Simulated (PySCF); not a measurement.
# PF3 (phosphorus trifluoride) at MP2/STO-6G

What is the energy change on altering one bond length of PF3 (phosphorus trifluoride) at MP2/STO-6G? 

Program for the calculation: PySCF 2.14.0.

22 further runs of the same task are left out: 12 that didn't finish, 10 set aside as unsound or not needed.

**What is known from experiment.**

These values describe the free PF₃ molecule in the gas phase, a pyramidal symmetric top, and all come from reference works. The rotational constant for the axes perpendicular to the symmetry axis (A = B) is 7819.9 MHz, compiled from rotational spectroscopy [5]. Another compilation gives 0.260847 cm⁻¹ [4], which on conversion agrees to about 0.1 MHz.

All four fundamentals appear in two compilations each. The symmetric stretch ν₁ (A₁) is put at 893.2 cm⁻¹ [2] and 892 cm⁻¹ [3], and the symmetric bend ν₂ (A₁) at 486.5 cm⁻¹ [2] and 487 cm⁻¹ [3]. The degenerate stretch ν₃ (E) is put at 858.4 cm⁻¹ [2] and 860 cm⁻¹ [1], and the degenerate bend ν₄ (E) at 345.6 cm⁻¹ [2] and 344 cm⁻¹ [1]. Within each pair the difference is below 2 cm⁻¹. Because these are observed fundamentals, harmonic wavenumbers calculated for the static molecule should lie higher, by roughly 10 cm⁻¹ for the stretches.

The dipole moment is given as 1.03 D [9] and 1.0 D [7]. For the geometry, one work gives a P–F length of 157 pm and an F–P–F angle of 97.7° [6]. Another gives a length of 1.56 Å, from gas electron diffraction or microwave work [8].

The first ionisation energy is 12.30 eV [13]. This matches the vertical energy usually reported for PF₃; the adiabatic energy is lower. The electron affinity is given as −1 eV [13], the negative sign meaning that the anion lies above the neutral molecule and a free electron.

The enthalpy of formation is less settled. The standard value for the gas is given as −958.4 kJ/mol [10], whereas other compilations have about −919 kJ/mol. A value of −944.8 kJ/mol, derived from the reaction of CaF₂ with PCl₃ [12], is 13.6 kJ/mol less negative than the first. An older value for the ideal gas, formed from the elements at 0 K, is −224.0 ± 0.9 kcal/mol [11]. Any comparison must use the same reference form of phosphorus, since red phosphorus lies below white by roughly 18 kJ/mol per mole of atoms.

Three geometric values are doubtful. A P–F length of 1.54 Å [7] is an old value and is short against the usual 1.57 Å. The accompanying F–P–F angle of 104° [7] is also old and is clearly too wide, the usual angle being about 97.8°. An angle of 96.9°, from gas electron diffraction or microwave work [8], is much closer but still slightly low, and later gas-phase work favours the larger angle.

Sources

[1] a printed reference work, on vibrational frequencies and rotational constants of small molecules
[2] a printed reference work, on vibrational frequencies of pyramidal inorganic molecules and ions
[3] a printed reference work, on rotational constants, vibrational frequencies and rotation barriers of molecules
[4] a printed reference work, on rotational constants and geometries of four-atomic molecules
[5] a printed reference work, on rotational energy levels of symmetric rotor molecules
[6] a printed reference work, on bonding and geometry of period 3 fluorides
[7] a printed reference work, on dipole moments and bond data of small molecules
[8] a printed reference work, on shapes of AB3 molecules and bond angles
[9] a printed reference work, on dielectric and dipole properties of inorganic substances
[10] a printed reference work, on standard thermodynamic properties of inorganic substances
[11] a printed reference work, on enthalpies of formation of small gas molecules
[12] a printed reference work, on thermochemistry and electrode potentials of phosphorus compounds
[13] a printed reference work, on absolute electronegativity and hardness of atoms and ligands

The runs below aren't set against these values.

## (1) The structure to begin with

PF3 has 4 atoms, charge 0, and is taken as a singlet. SMILES: `FP(F)F`. Geometry: relaxed at PBE0-D4/def2-TZVP.

Bond lengths: F1–P2 1.572 Å, P2–F3 1.572 Å, P2–F4 1.572 Å. Angles: F1–P2–F3 97.6°, F1–P2–F4 97.6°, F3–P2–F4 97.6°.

## (2) The energy at MP2/STO-6G

File job.py:

```python
from pyscf import gto, mp

mol = gto.Mole()
mol.atom = '''
F      1.576787    -1.253266     1.652565
P     -0.562194     0.594508     0.741340
F     -2.006700    -1.316194    -1.014594
F      0.992106     1.975142    -1.379500
'''
mol.unit = 'bohr'
mol.verbose = 4
mol.basis = 'sto-6g'
mol.max_memory = 1860
mol.build()

myscf = mol.RHF()
myscf.conv_tol = 1e-10
myscf.kernel()
if not myscf.converged:
    myscf = myscf.newton().run(myscf.mo_coeff, myscf.mo_occ)

pt = mp.MP2(myscf, frozen=8).run()
e_final = pt.e_tot
print('E(%s) = %.9f' % ('MP2', e_final))
```

Started as:

```console
$ OMP_NUM_THREADS=1 python job.py
```

Log:

```text
PySCF version 2.14.0

[INPUT] num. atoms = 4
[INPUT] num. electrons = 42
[INPUT] charge = 0
[INPUT] spin (= nelec alpha-beta = 2S) = 0
[INPUT] symmetry False subgroup None
[INPUT] Mole.unit = bohr
[INPUT] Symbol           X                Y                Z      unit          X                Y                Z       unit  Magmom
[INPUT]  1 F      0.834399746875  -0.663199806421   0.874499737564 AA    1.576787000000  -1.253266000000   1.652565000000 Bohr   0.0
[INPUT]  2 P     -0.297500252916   0.314600085310   0.392300233543 AA   -0.562194000000   0.594508000000   0.741340000000 Bohr   0.0
[INPUT]  3 F     -1.061899909153  -0.696499869950  -0.536900023136 AA   -2.006700000000  -1.316194000000  -1.014594000000 Bohr   0.0
[INPUT]  4 F      0.524999886017   1.045200134731  -0.729999962464 AA    0.992106000000   1.975142000000  -1.379500000000 Bohr   0.0

nuclear repulsion = 190.762099706074
number of shells = 14
number of NR pGTOs = 144
number of NR cGTOs = 24
basis = sto-6g
ecp = {}

******** <class 'pyscf.scf.hf.RHF'> ********
method = RHF
initial guess = minao
damping factor = 0
level_shift factor = 0
DIIS = <class 'pyscf.scf.diis.CDIIS'>
diis_start_cycle = 1
diis_space = 8
diis_damp = 0
SCF conv_tol = 1e-10
SCF conv_tol_grad = None
SCF max_cycles = 50
direct_scf = True
direct_scf_tol = 1e-13
Set gradient conv threshold to 1e-05
Initial guess from minao.
init E= -636.689198873803
  HOMO = -0.328252751744288  LUMO = 0.211191562122869  gap/eV = 14.67903
cycle= 1 E= -636.301393557592  delta_E= 0.388  |g|= 0.487  |ddm|= 2.67
  HOMO = -0.319520384693772  LUMO = 0.368902301072804  gap/eV = 18.73294
cycle= 2 E= -636.417995576384  delta_E= -0.117  |g|= 0.0991  |ddm|= 0.998
  HOMO = -0.316161621363996  LUMO = 0.417879821252896  gap/eV = 19.97429
cycle= 3 E= -636.422926858122  delta_E= -0.00493  |g|= 0.0331  |ddm|= 0.172
  HOMO = -0.315534639637532  LUMO = 0.425177160436278  gap/eV = 20.15579
cycle= 4 E= -636.423959749119  delta_E= -0.00103  |g|= 0.00347  |ddm|= 0.127
  HOMO = -0.314927603426581  LUMO = 0.424961929163139  gap/eV = 20.13342
cycle= 5 E= -636.423969795215  delta_E= -1e-05  |g|= 0.000418  |ddm|= 0.0116
  HOMO = -0.315018587077598  LUMO = 0.425025980014222  gap/eV = 20.13764
cycle= 6 E= -636.423969913223  delta_E= -1.18e-07  |g|= 6.33e-05  |ddm|= 0.00109
  HOMO = -0.314988165260051  LUMO = 0.425014473852548  gap/eV = 20.13650
cycle= 7 E= -636.423969916293  delta_E= -3.07e-09  |g|= 9.24e-06  |ddm|= 0.00021
  HOMO = -0.314990472288791  LUMO = 0.425018068263912  gap/eV = 20.13666
cycle= 8 E= -636.423969916353  delta_E= -6e-11  |g|= 2.17e-06  |ddm|= 2.49e-05
  HOMO = -0.314990131607148  LUMO = 0.425017996156148  gap/eV = 20.13665
Extra cycle  E= -636.423969916357  delta_E= -3.64e-12  |g|= 1.02e-06  |ddm|= 4.58e-06
converged SCF energy = -636.423969916357

******** <class 'pyscf.mp.mp2.RMP2'> ********
nocc = 13, nmo = 16
frozen orbitals 8
E(RMP2) = -636.499090542164  E_corr = -0.0751206258071081
E(SCS-RMP2) = -636.504142831784  E_corr = -0.0801729154273452
E_corr(same-spin) = -0.0115059640859821
E_corr(oppo-spin) = -0.063614661721126
E(MP2) = -636.499090542
```

Run time: 1.2 s. Hardware: 1 thread of Arm Neoverse V1, shared host; peak memory 0.12 GiB.

## (3) The distorted shape

File calc.py:

```python
from pyscf import gto, scf, mp

mol = gto.M(
    atom=[
    ('F', (1.739912, -1.445433, 1.260256)),
    ('P', (-0.297500, 0.314600, 0.392300)),
    ('F', (-1.061900, -0.696500, -0.536900)),
    ('F', (0.525000, 1.045200, -0.730000)),
],
    spin=0,
    basis='sto-6g',
    charge=0,
    verbose=4,
    max_memory=1860,
)

hf = scf.RHF(mol)
hf.conv_tol = 1e-10
hf.kernel()
if not hf.converged:
    hf = hf.newton().run(hf.mo_coeff, hf.mo_occ)

pt = mp.MP2(hf, frozen=8).run()
e_tot = pt.e_tot
print(f'total energy: {e_tot:.8f} hartree')
```

Started as:

```console
$ OMP_NUM_THREADS=1 python calc.py
```

Log:

```text
PySCF version 2.14.0

[INPUT] num. atoms = 4
[INPUT] num. electrons = 42
[INPUT] charge = 0
[INPUT] spin (= nelec alpha-beta = 2S) = 0
[INPUT] symmetry False subgroup None
[INPUT] Mole.unit = angstrom
[INPUT] Symbol           X                Y                Z      unit          X                Y                Z       unit  Magmom
[INPUT]  1 F      1.739912000000  -1.445433000000   1.260256000000 AA    3.287957160844  -2.731472501408   2.381538686840 Bohr   0.0
[INPUT]  2 P     -0.297500000000   0.314600000000   0.392300000000 AA   -0.562193522058   0.594507838788   0.741339558667 Bohr   0.0
[INPUT]  3 F     -1.061900000000  -0.696500000000  -0.536900000000 AA   -2.006700171676  -1.316194245760  -1.014593956279 Bohr   0.0
[INPUT]  4 F      0.525000000000   1.045200000000  -0.730000000000 AA    0.992106215397   1.975141745395  -1.379500070932 Bohr   0.0

nuclear repulsion = 159.42330206994
number of shells = 14
number of NR pGTOs = 144
number of NR cGTOs = 24
basis = sto-6g
ecp = {}

******** <class 'pyscf.scf.hf.RHF'> ********
method = RHF
initial guess = minao
damping factor = 0
level_shift factor = 0
DIIS = <class 'pyscf.scf.diis.CDIIS'>
diis_start_cycle = 1
diis_space = 8
diis_damp = 0
SCF conv_tol = 1e-10
SCF conv_tol_grad = None
SCF max_cycles = 50
direct_scf = True
direct_scf_tol = 1e-13
Set gradient conv threshold to 1e-05
[... 1 set-up line as earlier in the session ...]
init E= -635.87542218792
  HOMO = -0.423296623530363  LUMO = -0.0802755594455034  gap/eV = 9.33408
cycle= 1 E= -635.859662510692  delta_E= 0.0158  |g|= 0.495  |ddm|= 2.48
  HOMO = 0.134086551562878  LUMO = 0.143687245974824  gap/eV = 0.26125
cycle= 2 E= -635.653637309783  delta_E= 0.206  |g|= 0.597  |ddm|= 3.27
  HOMO = -0.144940062075105  LUMO = 0.00438870952839299  gap/eV = 4.06344
cycle= 3 E= -636.098034310247  delta_E= -0.444  |g|= 0.206  |ddm|=  2.7
  HOMO = -0.117000461351473  LUMO = 0.0610094469456502  gap/eV = 4.84390
cycle= 4 E= -636.152009088144  delta_E= -0.054  |g|= 0.0635  |ddm|= 0.923
  HOMO = -0.166583374088433  LUMO = 0.0906229045244679  gap/eV = 6.99894
cycle= 5 E= -636.154470468093  delta_E= -0.00246  |g|= 0.0339  |ddm|=  0.1
  HOMO = -0.173436900404243  LUMO = 0.0834564421371649  gap/eV = 6.99042
cycle= 6 E= -636.155473766933  delta_E= -0.001  |g|= 0.00912  |ddm|= 0.123
  HOMO = -0.177070138895457  LUMO = 0.0873733059326507  gap/eV = 7.19587
cycle= 7 E= -636.155546384427  delta_E= -7.26e-05  |g|= 0.00319  |ddm|= 0.0226
  HOMO = -0.174471981135021  LUMO = 0.086586290004313  gap/eV = 7.10376
cycle= 8 E= -636.155557181894  delta_E= -1.08e-05  |g|= 0.00123  |ddm|= 0.013
  HOMO = -0.174806398925256  LUMO = 0.086522128550327  gap/eV = 7.11111
cycle= 9 E= -636.155560797879  delta_E= -3.62e-06  |g|= 0.000656  |ddm|= 0.00686
  HOMO = -0.174848456410666  LUMO = 0.0864708857138907  gap/eV = 7.11086
cycle= 10 E= -636.155563717591  delta_E= -2.92e-06  |g|= 0.000514  |ddm|= 0.00907
  HOMO = -0.174843580266922  LUMO = 0.0865729914687373  gap/eV = 7.11351
cycle= 11 E= -636.155565532221  delta_E= -1.81e-06  |g|= 0.000109  |ddm|= 0.0117
  HOMO = -0.174856529215816  LUMO = 0.0865687240319454  gap/eV = 7.11374
cycle= 12 E= -636.155565594605  delta_E= -6.24e-08  |g|= 1.11e-05  |ddm|= 0.00236
  HOMO = -0.174855243195866  LUMO = 0.0865719764871302  gap/eV = 7.11380
cycle= 13 E= -636.15556559484  delta_E= -2.35e-10  |g|= 3.01e-06  |ddm|= 0.000128
  HOMO = -0.174856246791638  LUMO = 0.086571370107192  gap/eV = 7.11381
cycle= 14 E= -636.155565594848  delta_E= -8.41e-12  |g|= 6.5e-07  |ddm|= 9.57e-06
  HOMO = -0.174855943973468  LUMO = 0.0865715476779729  gap/eV = 7.11380
Extra cycle  E= -636.155565594848  delta_E= 2.27e-13  |g|= 4.77e-07  |ddm|= 2.54e-06
converged SCF energy = -636.155565594848

******** <class 'pyscf.mp.mp2.RMP2'> ********
nocc = 13, nmo = 16
frozen orbitals 8
E(RMP2) = -636.346843856695  E_corr = -0.191278261846322
E(SCS-RMP2) = -636.373151028211  E_corr = -0.217585433362858
E_corr(same-spin) = -0.0137867086762251
E_corr(oppo-spin) = -0.177491553170097
total energy: -636.34684386 hartree
```

Run time: 1.2 s. Hardware: 1 thread of Arm Neoverse V1, shared host; peak memory 0.12 GiB.

## (4) What came out

Level: MP2/STO-6G, 8 core orbitals frozen.

| quantity | value |
| --- | --- |
| first shape: total energy | -636.49909 Eh |
| first shape: dipole moment (Hartree–Fock density) | 1.35 D |
| first shape: HOMO energy (Hartree–Fock orbitals) | -8.57 eV |
| first shape: LUMO energy (Hartree–Fock orbitals) | 11.57 eV |
| first shape: HOMO–LUMO gap (Hartree–Fock orbitals) | 20.14 eV |
| first shape: correlation energy (8 core orbitals frozen) | -75.1 mEh |
| distorted shape: total energy | -636.34684 Eh |
| distorted shape: dipole moment (Hartree–Fock density) | 3.10 D |
| distorted shape: HOMO energy (Hartree–Fock orbitals) | -4.76 eV |
| distorted shape: LUMO energy (Hartree–Fock orbitals) | 2.36 eV |
| distorted shape: HOMO–LUMO gap (Hartree–Fock orbitals) | 7.11 eV |
| distorted shape: correlation energy (8 core orbitals frozen) | -191.3 mEh |
| energy change with the F1–P2 bond stretched from 1.572 to 2.829 Å | 4.143 eV |

What this shows: One bond (distorted shape) is far stretched, which a spin-restricted single reference describes badly; perturbation theory on it can break down and give far too much correlation. With the F1–P2 bond stretched from 1.572 to 2.829 Å the energy rises by 4.14 eV (400 kJ/mol). The first shape isn't relaxed at this level, so the change isn't measured from a minimum. A restricted reference can't describe the breaking bond well at this length. The minimal basis adds a large error of its own. Mulliken charges (first shape) of the mean-field density run from -0.33 on F1 to +0.98 on P2. Mulliken charges (distorted shape) of the mean-field density run from -0.28 on F3 to +0.82 on P2.
